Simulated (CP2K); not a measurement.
**SiCl4 (silicon tetrachloride): PM3**

What is the energy change on altering one bond length of SiCl4 (silicon tetrachloride) at PM3? 

Program for the calculation: CP2K 2026.2.

4 further runs of the same task are left out: 4 that didn't finish.

**What is known from experiment.**

Silicon tetrachloride is a tetrahedral molecule, described here mainly in the gas phase by values compiled in reference works, which serve for orientation rather than as fine tests. The Si–Cl bond length is 202.0 pm [5].

Photoelectron spectroscopy of the valence shell gives an adiabatic ionisation energy of 11.79 ± 0.01 eV for the 1t₁ orbital [1]. The vertical value for the same orbital is 12.12 ± 0.02 eV [1], which is 0.33 eV higher, so the two should not be interchanged in a comparison. Further vertical energies include 13.03 ± 0.03 eV for 3t₂, 15.27 ± 0.01 eV for 2t₂ and 18.10 ± 0.02 eV for 2a₁ [1].

In the core region, the Si 2p binding energy of the gas is 110.3 eV, also from photoelectron spectroscopy [7]. Spin–orbit coupling, absent from a scalar-relativistic calculation, places 2p₃/₂ roughly 0.2 eV below the weighted mean of the Si 2p level and 2p₁/₂ roughly 0.4 eV above it.

The compiled vibrational frequencies, which probably come from Raman spectra of the liquid, are 150 cm⁻¹ for the doubly degenerate bend, 221 cm⁻¹ for the triply degenerate bend and 424 cm⁻¹ for the symmetric stretch [8]. For the triply degenerate stretch the same compilation gives 608 cm⁻¹ [8], an older value that is low beside the usual gas-phase one near 620 cm⁻¹.

The enthalpy of formation of the gas from the elements is tabulated as −657.0 kJ/mol [2] and as −662.75 kJ/mol [3], a difference of 5.75 kJ/mol. An older compiled value at 298.15 K, −150 ± 1 kcal/mol [4], is about 30 to 35 kJ/mol less negative than these, well outside its stated uncertainty, and is doubtful.

The tabulated mean Si–Cl bond energy is 381 kJ/mol [6], which is low beside the mean of roughly 400 kJ/mol that follows from the first two formation enthalpies above. It is also well below the energy needed to remove the first chlorine atom from SiCl₄ and is not to be compared with a calculated first dissociation energy.

Sources

[1] a printed reference work, on photoelectron ionization energies of small inorganic molecules
[2] a printed reference work, on standard thermodynamic data of inorganic and organic substances
[3] a printed reference work, on thermochemical and exergy tables of inorganic chemicals
[4] a printed reference work, on thermodynamic tables of gaseous halides and elements
[5] a printed reference work, on bond lengths and angles of period 3 molecules
[6] a printed reference work, on properties and production of silicon halides
[7] a printed reference work, on core-level binding energies from photoelectron spectroscopy
[8] a printed reference work, on molecular constants of gaseous chlorine compounds

The runs below aren't set against these values.

### Step 1. Starting point

SiCl4 has 5 atoms, charge 0, and is taken as a singlet. SMILES: `Cl[Si](Cl)(Cl)Cl`. The shape is that of a PBE0-D4/def2-TZVP optimisation.

Bond lengths: Cl1–Si2 2.021 Å, Si2–Cl3 2.022 Å, Si2–Cl4 2.022 Å, Si2–Cl5 2.021 Å. Angles: Cl1–Si2–Cl3 109.5°, Cl1–Si2–Cl4 109.5°, Cl1–Si2–Cl5 109.5°, Cl3–Si2–Cl4 109.5°, Cl3–Si2–Cl5 109.5°, Cl4–Si2–Cl5 109.5°.

### Step 2. A single-point energy at PM3

run.inp

```
&FORCE_EVAL
 METHOD QS
 &DFT
  &QS
   METHOD PM3
   EPS_DEFAULT 1.0E-10
   &SE
    &COULOMB
     CUTOFF [angstrom] 50
     RC_RANGE [angstrom] 0
    &END COULOMB
    &EXCHANGE
     CUTOFF [angstrom] 50
     RC_RANGE [angstrom] 0
    &END EXCHANGE
   &END SE
  &END QS
  ! no periodic images
  &POISSON
   PERIODIC NONE
   POISSON_SOLVER ANALYTIC
  &END POISSON
  &SCF
   SCF_GUESS ATOMIC
   EPS_SCF 1.0E-06
   MAX_SCF 50
   &OT
    MINIMIZER DIIS
    PRECONDITIONER FULL_SINGLE_INVERSE
   &END OT
   &OUTER_SCF
    EPS_SCF 1.0E-06
    MAX_SCF 10
   &END OUTER_SCF
  &END SCF
  ! extra output
  &PRINT
   &MOMENTS
    PERIODIC F
    REFERENCE COM
    MAX_MOMENT 1
   &END MOMENTS
   &MO_CUBES
    NLUMO 5
    NHOMO -1
    WRITE_CUBE F
   &END MO_CUBES
   &HIRSHFELD OFF
   &END HIRSHFELD
  &END PRINT
 &END DFT
 &SUBSYS
  &CELL
   ABC 18.9 19.1 19.2
   PERIODIC NONE
  &END CELL
  &COORD
   Cl    -0.962600    -0.087600     1.762300
   Si     0.010000    -0.014700    -0.008300
   Cl     1.655400    -1.185900     0.078100
   Cl    -1.212100    -0.676900    -1.476100
   Cl     0.559300     1.891400    -0.397500
  &END COORD
  &TOPOLOGY
   &CENTER_COORDINATES
   &END CENTER_COORDINATES
  &END TOPOLOGY
 &END SUBSYS
&END FORCE_EVAL
&GLOBAL
 PROJECT_NAME run
 RUN_TYPE ENERGY
 PRINT_LEVEL MEDIUM
&END GLOBAL
```

On the command line:

```
OMP_NUM_THREADS=1 cp2k.psmp -i run.inp -o run.out
```

Log:

```text
CP2K| version string:                                       CP2K version 2026.2
[...]
 GLOBAL| Method name                                                        CP2K
[...]
 GLOBAL| Run type                                                         ENERGY
[...]
                             - Atoms:                                          5
[...]
                             - Spherical basis functions:                     20
[...]
 Number of electrons:                                                         32
[...]
     1 OT DIIS     0.80E-01    0.0     0.42177570       -45.7034877267 -4.57E+01
[...]
    23 OT DIIS     0.80E-01    0.0     0.00000071       -49.4304721690 -1.22E-10
  *** SCF run converged in    23 steps ***
  Core-core repulsion energy [eV]:                           1836.30550355196578
  Core Hamiltonian energy [eV]:                             -2040.32586378538736
  Two-electron integral energy [eV]:                        -2282.10238433533596
  Electronic energy [eV]:                                   -3181.37705595305488
  Total energy [eV]:                                        -1345.07155240108955
  Atomic reference energy [eV]:                              1338.29674201530179
  Heat of formation [kcal/mol]:                              -156.23085133164420
[...]
 SE_DIPOLE| Moment [Debye]          0.00004162      -0.00048999      -0.00002924
 SE_DIPOLE| Derivative [a.u.]       0.00000000       0.00000000       0.00000000
 *** WARNING in qs_scf_post_se.F:140 :: Printing of MO cube files not ***
 *** implemented for Semi-Empirical method.                           ***
 ENERGY| Total FORCE_EVAL ( QS ) energy [hartree]            -49.430472168985581
[...]
```

Wall time 0.81 s (1 thread of Arm Neoverse V1, shared host).

### Step 3. The distorted shape

qs.inp

```
&GLOBAL
    PROJECT_NAME qs
    RUN_TYPE ENERGY
    PRINT_LEVEL MEDIUM
&END GLOBAL
&FORCE_EVAL
    METHOD QS
    &DFT
        &QS
            METHOD PM3
            EPS_DEFAULT 1.0E-10
            &SE
                &COULOMB
                    CUTOFF [angstrom] 50
                    RC_RANGE [angstrom] 0
                &END COULOMB
                &EXCHANGE
                    CUTOFF [angstrom] 50
                    RC_RANGE [angstrom] 0
                &END EXCHANGE
            &END SE
        &END QS
        ! cluster boundary conditions
        &POISSON
            PERIODIC NONE
            POISSON_SOLVER ANALYTIC
        &END POISSON
        &SCF
            SCF_GUESS ATOMIC
            EPS_SCF 1.0E-06
            MAX_SCF 50
            &OT
                MINIMIZER DIIS
                PRECONDITIONER FULL_SINGLE_INVERSE
            &END OT
            &OUTER_SCF
                EPS_SCF 1.0E-06
                MAX_SCF 10
            &END OUTER_SCF
        &END SCF
        ! extra output
        &PRINT
            &MOMENTS
                PERIODIC F
                REFERENCE COM
                MAX_MOMENT 1
            &END MOMENTS
            &MO_CUBES
                NLUMO 5
                NHOMO -1
                WRITE_CUBE F
            &END MO_CUBES
            &HIRSHFELD OFF
            &END HIRSHFELD
        &END PRINT
    &END DFT
    &SUBSYS
        &CELL
            ABC 18.9 21.4 19.2
            PERIODIC NONE
        &END CELL
        &COORD
            Cl    -1.621766    -2.374939     2.229344
            Si    -0.649166    -2.302039     0.458744
            Cl     0.996234    -3.473239     0.545144
            Cl    -1.871266    -2.964239    -1.009056
            Cl     0.559300     1.891400    -0.397500
        &END COORD
        &TOPOLOGY
            &CENTER_COORDINATES
            &END CENTER_COORDINATES
        &END TOPOLOGY
    &END SUBSYS
&END FORCE_EVAL
```

On the command line:

```
OMP_NUM_THREADS=1 cp2k.psmp -i qs.inp > qs.out 2>&1
```

Log:

```text
CP2K| version string:                                       CP2K version 2026.2
[...]
 GLOBAL| Method name                                                        CP2K
[...]
 GLOBAL| Run type                                                         ENERGY
[...]
                             - Atoms:                                          5
[...]
                             - Spherical basis functions:                     20
[...]
 Number of electrons:                                                         32
[...]
     1 OT DIIS     0.80E-01    0.0     0.43253508       -45.5066612181 -4.55E+01
[...]
    11 OT DIIS     0.80E-01    0.0     0.00000082       -49.2471434650 -8.68E-10
  *** SCF run converged in    11 steps ***
  Core-core repulsion energy [eV]:                           1533.59576218523421
  Core Hamiltonian energy [eV]:                             -2032.77724054521491
  Two-electron integral energy [eV]:                        -1681.80289261145754
  Electronic energy [eV]:                                   -2873.67868685094390
  Total energy [eV]:                                        -1340.08292466570947
  Atomic reference energy [eV]:                              1338.29674201530179
  Heat of formation [kcal/mol]:                               -41.19035370973908
[...]
 SE_DIPOLE| Moment [Debye]          2.24503503       7.78992351      -1.59068133
 SE_DIPOLE| Derivative [a.u.]       0.00000000       0.00000000       0.00000000
 *** WARNING in qs_scf_post_se.F:140 :: Printing of MO cube files not ***
 *** implemented for Semi-Empirical method.                           ***
 ENERGY| Total FORCE_EVAL ( QS ) energy [hartree]            -49.247143465025601
[...]
```

It took 1.1 s on 1 thread of Arm Neoverse V1, shared host.

### Step 4. Results

Level: PM3.

| quantity | value |
| --- | --- |
| first shape: total energy | -49.43047 Eh |
| first shape: dipole moment | 0.00 D |
| first shape: heat of formation | -156.2 kcal/mol |
| distorted shape: total energy | -49.24714 Eh |
| distorted shape: dipole moment | 8.26 D |
| distorted shape: heat of formation | -41.2 kcal/mol |
| energy change with the Si2–Cl5 bond stretched from 2.021 to 4.447 Å | 4.989 eV |

What this shows: One bond (distorted shape) is far stretched, which a spin-restricted single reference describes badly. With the Si2–Cl5 bond stretched from 2.021 to 4.447 Å the energy rises by 4.99 eV (481 kJ/mol). The first shape isn't relaxed at this level, so the change isn't measured from a minimum. A restricted reference can't describe the breaking bond well at this length.
